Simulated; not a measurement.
# PH+ (doublet): the potential curve near its minimum, part 2 of 3

Wanted for PH+ (doublet): the potential curve near its minimum. Charge +1. Spin multiplicity 2.

Gaussian bases. The steps go on from the part before.

**21. Bond length 1.6348 Å, PBE-D4/def2-QZVPP**

Input file input.yaml:

```yaml
crystal:
  periodic: [false, false, false]
  atoms:
    - { symbol: P, position_ang: [0.0, 0.0, 0.0] }
    - { symbol: H, position_ang: [0.0, 0.0, 1.6348] }
magnetization:
  spin_polarized: true
  initial_magnetization: 1
total_charge: 1
basis:
  gaussian: { orbitals: def2-QZVPP.json }
hamiltonian:
  xc: pbe
  dispersion: d4
```

Started as:

```
$ dft run input.yaml --threads 2 --pin off --max-ram 5120MiB --backend cpu --events-out ev --progress --plain --runs-dir out
```

Standard output, cut to the lines that bear on the results:

```text
Warning: RAYON_NUM_THREADS=2 ignored (pool sized by the plan → 2); use --threads N
[...]
Functional definition: PBE
[...]
408 factors; their error is unknown
[...]
mean field -9288.58201456 eV, -341.3490930081 hartree, gradient 3.6e-5 eV, S^2 0.754932; 4 other end points of the search recorded, 0 dependent functions left out
reference -9288.58204771 eV, -341.3490942264 hartree; 8, 7 occupied and 92, 93 virtual orbitals, 408 factors
Total energy: -9288.58515151 eV, -341.3492082889 hartree
```

Wall time 0.63 s (2 threads of Intel Xeon Platinum 8488C (Sapphire Rapids), shared host); peak memory 0.14 GiB.

**22. Bond length 1.262 Å, r2SCAN-D4/def2-QZVPP**

Input file input.yaml:

```yaml
crystal:
  periodic: [false, false, false]
  atoms:
    - { symbol: P, position_ang: [0.0, 0.0, 0.0] }
    - { symbol: H, position_ang: [0.0, 0.0, 1.262] }
magnetization:
  spin_polarized: true
  initial_magnetization: 1
total_charge: 1
basis:
  gaussian: { orbitals: def2-QZVPP.json }
hamiltonian:
  xc: r2scan
  dispersion: d4
```

Started as:

```
$ dft run input.yaml --threads 2 --pin off --max-ram 5120MiB --backend cpu --events-out ev --progress --plain --runs-dir out
```

Standard output, cut to the lines that bear on the results:

```text
Warning: RAYON_NUM_THREADS=2 ignored (pool sized by the plan → 2); use --threads N
[...]
Functional definition: r2SCAN
[...]
408 factors; their error is unknown
[...]
mean field -9291.93067229 eV, -341.4721539098 hartree, gradient 6.4e-6 eV, S^2 0.759359; 3 other end points of the search recorded, 0 dependent functions left out
reference -9291.93068401 eV, -341.4721543405 hartree; 8, 7 occupied and 92, 93 virtual orbitals, 408 factors
Total energy: -9291.93136243 eV, -341.4721792718 hartree
```

It took 1.6 s on 2 threads of Intel Xeon Platinum 8488C (Sapphire Rapids), shared host; peak memory 0.16 GiB.

**23. Bond length 1.3193 Å, r2SCAN-D4/def2-QZVPP**

Changes to input.yaml since step 22:

```diff
@@ -4,3 +4,3 @@
     - { symbol: P, position_ang: [0.0, 0.0, 0.0] }
-    - { symbol: H, position_ang: [0.0, 0.0, 1.262] }
+    - { symbol: H, position_ang: [0.0, 0.0, 1.3193] }
 magnetization:
```

Started as:

```
$ dft run input.yaml --threads 2 --pin off --max-ram 5120MiB --backend cpu --events-out ev --progress --plain --runs-dir out
```

Standard output, cut to the lines that bear on the results:

```text
Warning: RAYON_NUM_THREADS=2 ignored (pool sized by the plan → 2); use --threads N
[...]
Functional definition: r2SCAN
[...]
408 factors; their error is unknown
[...]
mean field -9292.16273424 eV, -341.4806820294 hartree, gradient 1.2e-5 eV, S^2 0.759390; 3 other end points of the search recorded, 0 dependent functions left out
reference -9292.16274600 eV, -341.4806824614 hartree; 8, 7 occupied and 92, 93 virtual orbitals, 408 factors
Total energy: -9292.16342475 eV, -341.4807074048 hartree
```

It took 1.6 s on 2 threads of Intel Xeon Platinum 8488C (Sapphire Rapids), shared host; peak memory 0.17 GiB.

**24. Bond length 1.3695 Å, r2SCAN-D4/def2-QZVPP**

Changes to input.yaml since step 23:

```diff
@@ -4,3 +4,3 @@
     - { symbol: P, position_ang: [0.0, 0.0, 0.0] }
-    - { symbol: H, position_ang: [0.0, 0.0, 1.3193] }
+    - { symbol: H, position_ang: [0.0, 0.0, 1.3695] }
 magnetization:
```

Started as:

```
$ dft run input.yaml --threads 2 --pin off --max-ram 5120MiB --backend cpu --events-out ev --progress --plain --runs-dir out
```

Standard output, cut to the lines that bear on the results:

```text
Warning: RAYON_NUM_THREADS=2 ignored (pool sized by the plan → 2); use --threads N
[...]
Functional definition: r2SCAN
[...]
408 factors; their error is unknown
[...]
mean field -9292.27323812 eV, -341.4847429718 hartree, gradient 1.4e-5 eV, S^2 0.759422; 4 other end points of the search recorded, 0 dependent functions left out
reference -9292.27324992 eV, -341.4847434055 hartree; 8, 7 occupied and 92, 93 virtual orbitals, 408 factors
Total energy: -9292.27392888 eV, -341.4847683567 hartree
```

Run time: 1.6 s. Hardware: 2 threads of Intel Xeon Platinum 8488C (Sapphire Rapids), shared host; peak memory 0.17 GiB.

**25. Bond length 1.4054 Å, r2SCAN-D4/def2-QZVPP**

Changes to input.yaml since step 24:

```diff
@@ -4,3 +4,3 @@
     - { symbol: P, position_ang: [0.0, 0.0, 0.0] }
-    - { symbol: H, position_ang: [0.0, 0.0, 1.3695] }
+    - { symbol: H, position_ang: [0.0, 0.0, 1.4054] }
 magnetization:
```

Started as:

```
$ dft run input.yaml --threads 2 --pin off --max-ram 5120MiB --backend cpu --events-out ev --progress --plain --runs-dir out
```

Standard output, cut to the lines that bear on the results:

```text
Warning: RAYON_NUM_THREADS=2 ignored (pool sized by the plan → 2); use --threads N
[...]
Functional definition: r2SCAN
[...]
408 factors; their error is unknown
[...]
mean field -9292.30967391 eV, -341.4860819624 hartree, gradient 7.1e-6 eV, S^2 0.759451; 3 other end points of the search recorded, 0 dependent functions left out
reference -9292.30968575 eV, -341.4860823975 hartree; 8, 7 occupied and 92, 93 virtual orbitals, 408 factors
Total energy: -9292.31036480 eV, -341.4861073523 hartree
```

Wall time 1.7 s (2 threads of Intel Xeon Platinum 8488C (Sapphire Rapids), shared host); peak memory 0.17 GiB.

**26. Bond length 1.4341 Å, r2SCAN-D4/def2-QZVPP**

Changes to input.yaml since step 25:

```diff
@@ -4,3 +4,3 @@
     - { symbol: P, position_ang: [0.0, 0.0, 0.0] }
-    - { symbol: H, position_ang: [0.0, 0.0, 1.4054] }
+    - { symbol: H, position_ang: [0.0, 0.0, 1.4341] }
 magnetization:
```

Started as:

```
$ dft run input.yaml --threads 2 --pin off --max-ram 5120MiB --backend cpu --events-out ev --progress --plain --runs-dir out
```

Standard output, cut to the lines that bear on the results:

```text
Warning: RAYON_NUM_THREADS=2 ignored (pool sized by the plan → 2); use --threads N
[...]
Functional definition: r2SCAN
[...]
408 factors; their error is unknown
[...]
mean field -9292.31745590 eV, -341.4863679453 hartree, gradient 9.8e-6 eV, S^2 0.759478; 4 other end points of the search recorded, 0 dependent functions left out
reference -9292.31746777 eV, -341.4863683816 hartree; 8, 7 occupied and 92, 93 virtual orbitals, 408 factors
Total energy: -9292.31814687 eV, -341.4863933379 hartree
```

It took 1.8 s on 2 threads of Intel Xeon Platinum 8488C (Sapphire Rapids), shared host; peak memory 0.17 GiB.

**27. Bond length 1.4699 Å, r2SCAN-D4/def2-QZVPP**

Changes to input.yaml since step 26:

```diff
@@ -4,3 +4,3 @@
     - { symbol: P, position_ang: [0.0, 0.0, 0.0] }
-    - { symbol: H, position_ang: [0.0, 0.0, 1.4341] }
+    - { symbol: H, position_ang: [0.0, 0.0, 1.4699] }
 magnetization:
```

Started as:

```
$ dft run input.yaml --threads 2 --pin off --max-ram 5120MiB --backend cpu --events-out ev --progress --plain --runs-dir out
```

Standard output, cut to the lines that bear on the results:

```text
Warning: RAYON_NUM_THREADS=2 ignored (pool sized by the plan → 2); use --threads N
[...]
Functional definition: r2SCAN
[...]
408 factors; their error is unknown
[...]
mean field -9292.30448045 eV, -341.4858911064 hartree, gradient 1.6e-5 eV, S^2 0.759520; 3 other end points of the search recorded, 0 dependent functions left out
reference -9292.30449237 eV, -341.4858915444 hartree; 8, 7 occupied and 92, 93 virtual orbitals, 408 factors
Total energy: -9292.30517145 eV, -341.4859165003 hartree
```

Run time: 1.8 s. Hardware: 2 threads of Intel Xeon Platinum 8488C (Sapphire Rapids), shared host; peak memory 0.17 GiB.

**28. Bond length 1.5129 Å, r2SCAN-D4/def2-QZVPP**

Changes to input.yaml since step 27:

```diff
@@ -4,3 +4,3 @@
     - { symbol: P, position_ang: [0.0, 0.0, 0.0] }
-    - { symbol: H, position_ang: [0.0, 0.0, 1.4699] }
+    - { symbol: H, position_ang: [0.0, 0.0, 1.5129] }
 magnetization:
```

Started as:

```
$ dft run input.yaml --threads 2 --pin off --max-ram 5120MiB --backend cpu --events-out ev --progress --plain --runs-dir out
```

Standard output, cut to the lines that bear on the results:

```text
Warning: RAYON_NUM_THREADS=2 ignored (pool sized by the plan → 2); use --threads N
[...]
Functional definition: r2SCAN
[...]
408 factors; their error is unknown
[...]
mean field -9292.26086357 eV, -341.4842882154 hartree, gradient 7.6e-6 eV, S^2 0.759586; 4 other end points of the search recorded, 0 dependent functions left out
reference -9292.26087554 eV, -341.4842886555 hartree; 8, 7 occupied and 92, 93 virtual orbitals, 408 factors
Total energy: -9292.26155450 eV, -341.4843136068 hartree
```

Run time: 1.9 s. Hardware: 2 threads of Intel Xeon Platinum 8488C (Sapphire Rapids), shared host; peak memory 0.16 GiB.

**29. Bond length 1.5631 Å, r2SCAN-D4/def2-QZVPP**

Changes to input.yaml since step 28:

```diff
@@ -4,3 +4,3 @@
     - { symbol: P, position_ang: [0.0, 0.0, 0.0] }
-    - { symbol: H, position_ang: [0.0, 0.0, 1.5129] }
+    - { symbol: H, position_ang: [0.0, 0.0, 1.5631] }
 magnetization:
```

Started as:

```
$ dft run input.yaml --threads 2 --pin off --max-ram 5120MiB --backend cpu --events-out ev --progress --plain --runs-dir out
```

Standard output, cut to the lines that bear on the results:

```text
Warning: RAYON_NUM_THREADS=2 ignored (pool sized by the plan → 2); use --threads N
[...]
Functional definition: r2SCAN
[...]
408 factors; their error is unknown
[...]
mean field -9292.17863337 eV, -341.4812663114 hartree, gradient 1.7e-6 eV, S^2 0.759697; 4 other end points of the search recorded, 0 dependent functions left out
reference -9292.17864541 eV, -341.4812667540 hartree; 8, 7 occupied and 92, 93 virtual orbitals, 408 factors
Total energy: -9292.17932404 eV, -341.4812916931 hartree
```

Wall time 1.7 s (2 threads of Intel Xeon Platinum 8488C (Sapphire Rapids), shared host); peak memory 0.17 GiB.

**30. Bond length 1.6348 Å, r2SCAN-D4/def2-QZVPP**

Changes to input.yaml since step 29:

```diff
@@ -4,3 +4,3 @@
     - { symbol: P, position_ang: [0.0, 0.0, 0.0] }
-    - { symbol: H, position_ang: [0.0, 0.0, 1.5631] }
+    - { symbol: H, position_ang: [0.0, 0.0, 1.6348] }
 magnetization:
```

Started as:

```
$ dft run input.yaml --threads 2 --pin off --max-ram 5120MiB --backend cpu --events-out ev --progress --plain --runs-dir out
```

Standard output, cut to the lines that bear on the results:

```text
Warning: RAYON_NUM_THREADS=2 ignored (pool sized by the plan → 2); use --threads N
[...]
Functional definition: r2SCAN
[...]
408 factors; their error is unknown
[...]
mean field -9292.01702641 eV, -341.4753273651 hartree, gradient 6.7e-6 eV, S^2 0.759956; 4 other end points of the search recorded, 0 dependent functions left out
reference -9292.01703855 eV, -341.4753278115 hartree; 8, 7 occupied and 92, 93 virtual orbitals, 408 factors
Total energy: -9292.01771644 eV, -341.4753527235 hartree
```

Wall time 1.7 s (2 threads of Intel Xeon Platinum 8488C (Sapphire Rapids), shared host); peak memory 0.17 GiB.

**31. Bond length 1.262 Å, B3LYP-D4/def2-QZVPP**

Input file input.yaml:

```yaml
crystal:
  periodic: [false, false, false]
  atoms:
    - { symbol: P, position_ang: [0.0, 0.0, 0.0] }
    - { symbol: H, position_ang: [0.0, 0.0, 1.262] }
magnetization:
  spin_polarized: true
  initial_magnetization: 1
total_charge: 1
basis:
  gaussian: { orbitals: def2-QZVPP.json }
hamiltonian:
  xc: { name: B3LYP }
  dispersion: d4
```

Started as:

```
$ dft run input.yaml --threads 2 --pin off --max-ram 5120MiB --backend cpu --events-out ev --progress --plain --runs-dir out
```

Standard output, cut to the lines that bear on the results:

```text
Warning: RAYON_NUM_THREADS=2 ignored (pool sized by the plan → 2); use --threads N
[...]
Functional definition: B3LYP
[...]
433 factors; their error is unknown
[...]
mean field -9293.51088973 eV, -341.5302258297 hartree, gradient 1.5e-5 eV, S^2 0.754627; 1 other end points of the search recorded, 0 dependent functions left out
reference -9293.51105857 eV, -341.5302320345 hartree; 8, 7 occupied and 92, 93 virtual orbitals, 433 factors
Total energy: -9293.51615569 eV, -341.5304193501 hartree
```

Run time: 0.64 s. Hardware: 2 threads of Intel Xeon Platinum 8488C (Sapphire Rapids), shared host; peak memory 0.14 GiB.

**32. Bond length 1.3193 Å, B3LYP-D4/def2-QZVPP**

Changes to input.yaml since step 31:

```diff
@@ -4,3 +4,3 @@
     - { symbol: P, position_ang: [0.0, 0.0, 0.0] }
-    - { symbol: H, position_ang: [0.0, 0.0, 1.262] }
+    - { symbol: H, position_ang: [0.0, 0.0, 1.3193] }
 magnetization:
```

Started as:

```
$ dft run input.yaml --threads 2 --pin off --max-ram 5120MiB --backend cpu --events-out ev --progress --plain --runs-dir out
```

Standard output, cut to the lines that bear on the results:

```text
Warning: RAYON_NUM_THREADS=2 ignored (pool sized by the plan → 2); use --threads N
[...]
Functional definition: B3LYP
[...]
433 factors; their error is unknown
[...]
mean field -9293.74004284 eV, -341.5386470512 hartree, gradient 1.7e-5 eV, S^2 0.754625; 1 other end points of the search recorded, 0 dependent functions left out
reference -9293.74021263 eV, -341.5386532906 hartree; 8, 7 occupied and 92, 93 virtual orbitals, 433 factors
Total energy: -9293.74531101 eV, -341.5388406528 hartree
```

Run time: 0.65 s. Hardware: 2 threads of Intel Xeon Platinum 8488C (Sapphire Rapids), shared host; peak memory 0.14 GiB.

**33. Bond length 1.3695 Å, B3LYP-D4/def2-QZVPP**

Changes to input.yaml since step 32:

```diff
@@ -4,3 +4,3 @@
     - { symbol: P, position_ang: [0.0, 0.0, 0.0] }
-    - { symbol: H, position_ang: [0.0, 0.0, 1.3193] }
+    - { symbol: H, position_ang: [0.0, 0.0, 1.3695] }
 magnetization:
```

Started as:

```
$ dft run input.yaml --threads 2 --pin off --max-ram 5120MiB --backend cpu --events-out ev --progress --plain --runs-dir out
```

Standard output, cut to the lines that bear on the results:

```text
Warning: RAYON_NUM_THREADS=2 ignored (pool sized by the plan → 2); use --threads N
[...]
Functional definition: B3LYP
[...]
433 factors; their error is unknown
[...]
mean field -9293.84878338 eV, -341.5426431922 hartree, gradient 2.1e-5 eV, S^2 0.754628; 1 other end points of the search recorded, 0 dependent functions left out
reference -9293.84895404 eV, -341.5426494641 hartree; 8, 7 occupied and 92, 93 virtual orbitals, 433 factors
Total energy: -9293.85405271 eV, -341.5428368365 hartree
```

Wall time 0.59 s (2 threads of Intel Xeon Platinum 8488C (Sapphire Rapids), shared host); peak memory 0.14 GiB.

**34. Bond length 1.4054 Å, B3LYP-D4/def2-QZVPP**

Changes to input.yaml since step 33:

```diff
@@ -4,3 +4,3 @@
     - { symbol: P, position_ang: [0.0, 0.0, 0.0] }
-    - { symbol: H, position_ang: [0.0, 0.0, 1.3695] }
+    - { symbol: H, position_ang: [0.0, 0.0, 1.4054] }
 magnetization:
```

Started as:

```
$ dft run input.yaml --threads 2 --pin off --max-ram 5120MiB --backend cpu --events-out ev --progress --plain --runs-dir out
```

Standard output, cut to the lines that bear on the results:

```text
Warning: RAYON_NUM_THREADS=2 ignored (pool sized by the plan → 2); use --threads N
[...]
Functional definition: B3LYP
[...]
433 factors; their error is unknown
[...]
mean field -9293.88434009 eV, -341.5439498772 hartree, gradient 2.4e-5 eV, S^2 0.754634; 1 other end points of the search recorded, 0 dependent functions left out
reference -9293.88451142 eV, -341.5439561734 hartree; 8, 7 occupied and 92, 93 virtual orbitals, 433 factors
Total energy: -9293.88960970 eV, -341.5441435320 hartree
```

It took 0.54 s on 2 threads of Intel Xeon Platinum 8488C (Sapphire Rapids), shared host; peak memory 0.14 GiB.

**35. Bond length 1.4341 Å, B3LYP-D4/def2-QZVPP**

Changes to input.yaml since step 34:

```diff
@@ -4,3 +4,3 @@
     - { symbol: P, position_ang: [0.0, 0.0, 0.0] }
-    - { symbol: H, position_ang: [0.0, 0.0, 1.4054] }
+    - { symbol: H, position_ang: [0.0, 0.0, 1.4341] }
 magnetization:
```

Started as:

```
$ dft run input.yaml --threads 2 --pin off --max-ram 5120MiB --backend cpu --events-out ev --progress --plain --runs-dir out
```

Standard output, cut to the lines that bear on the results:

```text
Warning: RAYON_NUM_THREADS=2 ignored (pool sized by the plan → 2); use --threads N
[...]
Functional definition: B3LYP
[...]
433 factors; their error is unknown
[...]
mean field -9293.89162447 eV, -341.5442175734 hartree, gradient 2.7e-5 eV, S^2 0.754642; 1 other end points of the search recorded, 0 dependent functions left out
reference -9293.89179636 eV, -341.5442238901 hartree; 8, 7 occupied and 92, 93 virtual orbitals, 433 factors
Total energy: -9293.89689393 eV, -341.5444112223 hartree
```

Run time: 0.54 s. Hardware: 2 threads of Intel Xeon Platinum 8488C (Sapphire Rapids), shared host; peak memory 0.14 GiB.

**36. Bond length 1.4699 Å, B3LYP-D4/def2-QZVPP**

Changes to input.yaml since step 35:

```diff
@@ -4,3 +4,3 @@
     - { symbol: P, position_ang: [0.0, 0.0, 0.0] }
-    - { symbol: H, position_ang: [0.0, 0.0, 1.4341] }
+    - { symbol: H, position_ang: [0.0, 0.0, 1.4699] }
 magnetization:
```

Started as:

```
$ dft run input.yaml --threads 2 --pin off --max-ram 5120MiB --backend cpu --events-out ev --progress --plain --runs-dir out
```

Standard output, cut to the lines that bear on the results:

```text
Warning: RAYON_NUM_THREADS=2 ignored (pool sized by the plan → 2); use --threads N
[...]
Functional definition: B3LYP
[...]
433 factors; their error is unknown
[...]
mean field -9293.87824528 eV, -341.5437258971 hartree, gradient 2.5e-5 eV, S^2 0.754657; 1 other end points of the search recorded, 0 dependent functions left out
reference -9293.87841790 eV, -341.5437322409 hartree; 8, 7 occupied and 92, 93 virtual orbitals, 433 factors
Total energy: -9293.88351395 eV, -341.5439195171 hartree
```

Run time: 0.54 s. Hardware: 2 threads of Intel Xeon Platinum 8488C (Sapphire Rapids), shared host; peak memory 0.14 GiB.

**37. Bond length 1.5129 Å, B3LYP-D4/def2-QZVPP**

Changes to input.yaml since step 36:

```diff
@@ -4,3 +4,3 @@
     - { symbol: P, position_ang: [0.0, 0.0, 0.0] }
-    - { symbol: H, position_ang: [0.0, 0.0, 1.4699] }
+    - { symbol: H, position_ang: [0.0, 0.0, 1.5129] }
 magnetization:
```

Started as:

```
$ dft run input.yaml --threads 2 --pin off --max-ram 5120MiB --backend cpu --events-out ev --progress --plain --runs-dir out
```

Standard output, cut to the lines that bear on the results:

```text
Warning: RAYON_NUM_THREADS=2 ignored (pool sized by the plan → 2); use --threads N
[...]
Functional definition: B3LYP
[...]
433 factors; their error is unknown
[...]
mean field -9293.83442081 eV, -341.5421153775 hartree, gradient 4.6e-6 eV, S^2 0.754684; 1 other end points of the search recorded, 0 dependent functions left out
reference -9293.83459438 eV, -341.5421217560 hartree; 8, 7 occupied and 92, 93 virtual orbitals, 433 factors
Total energy: -9293.83968748 eV, -341.5423089241 hartree
```

It took 0.55 s on 2 threads of Intel Xeon Platinum 8488C (Sapphire Rapids), shared host; peak memory 0.13 GiB.

**38. Bond length 1.5631 Å, B3LYP-D4/def2-QZVPP**

Changes to input.yaml since step 37:

```diff
@@ -4,3 +4,3 @@
     - { symbol: P, position_ang: [0.0, 0.0, 0.0] }
-    - { symbol: H, position_ang: [0.0, 0.0, 1.5129] }
+    - { symbol: H, position_ang: [0.0, 0.0, 1.5631] }
 magnetization:
```

Started as:

```
$ dft run input.yaml --threads 2 --pin off --max-ram 5120MiB --backend cpu --events-out ev --progress --plain --runs-dir out
```

Standard output, cut to the lines that bear on the results:

```text
Warning: RAYON_NUM_THREADS=2 ignored (pool sized by the plan → 2); use --threads N
[...]
Functional definition: B3LYP
[...]
433 factors; their error is unknown
[...]
mean field -9293.75225159 eV, -341.5390957144 hartree, gradient 5.4e-5 eV, S^2 0.754736; 1 other end points of the search recorded, 0 dependent functions left out
reference -9293.75242632 eV, -341.5391021356 hartree; 8, 7 occupied and 92, 93 virtual orbitals, 433 factors
Total energy: -9293.75751417 eV, -341.5392891107 hartree
```

It took 0.55 s on 2 threads of Intel Xeon Platinum 8488C (Sapphire Rapids), shared host; peak memory 0.14 GiB.

**39. Bond length 1.6348 Å, B3LYP-D4/def2-QZVPP**

Changes to input.yaml since step 38:

```diff
@@ -4,3 +4,3 @@
     - { symbol: P, position_ang: [0.0, 0.0, 0.0] }
-    - { symbol: H, position_ang: [0.0, 0.0, 1.5631] }
+    - { symbol: H, position_ang: [0.0, 0.0, 1.6348] }
 magnetization:
```

Started as:

```
$ dft run input.yaml --threads 2 --pin off --max-ram 5120MiB --backend cpu --events-out ev --progress --plain --runs-dir out
```

Standard output, cut to the lines that bear on the results:

```text
Warning: RAYON_NUM_THREADS=2 ignored (pool sized by the plan → 2); use --threads N
[...]
Functional definition: B3LYP
[...]
433 factors; their error is unknown
[...]
mean field -9293.59114051 eV, -341.5331749916 hartree, gradient 8.5e-6 eV, S^2 0.754865; 1 other end points of the search recorded, 0 dependent functions left out
reference -9293.59131695 eV, -341.5331814754 hartree; 8, 7 occupied and 92, 93 virtual orbitals, 433 factors
Total energy: -9293.59639433 eV, -341.5333680657 hartree
```

Run time: 0.59 s. Hardware: 2 threads of Intel Xeon Platinum 8488C (Sapphire Rapids), shared host; peak memory 0.14 GiB.

[end of part 2 of 3]
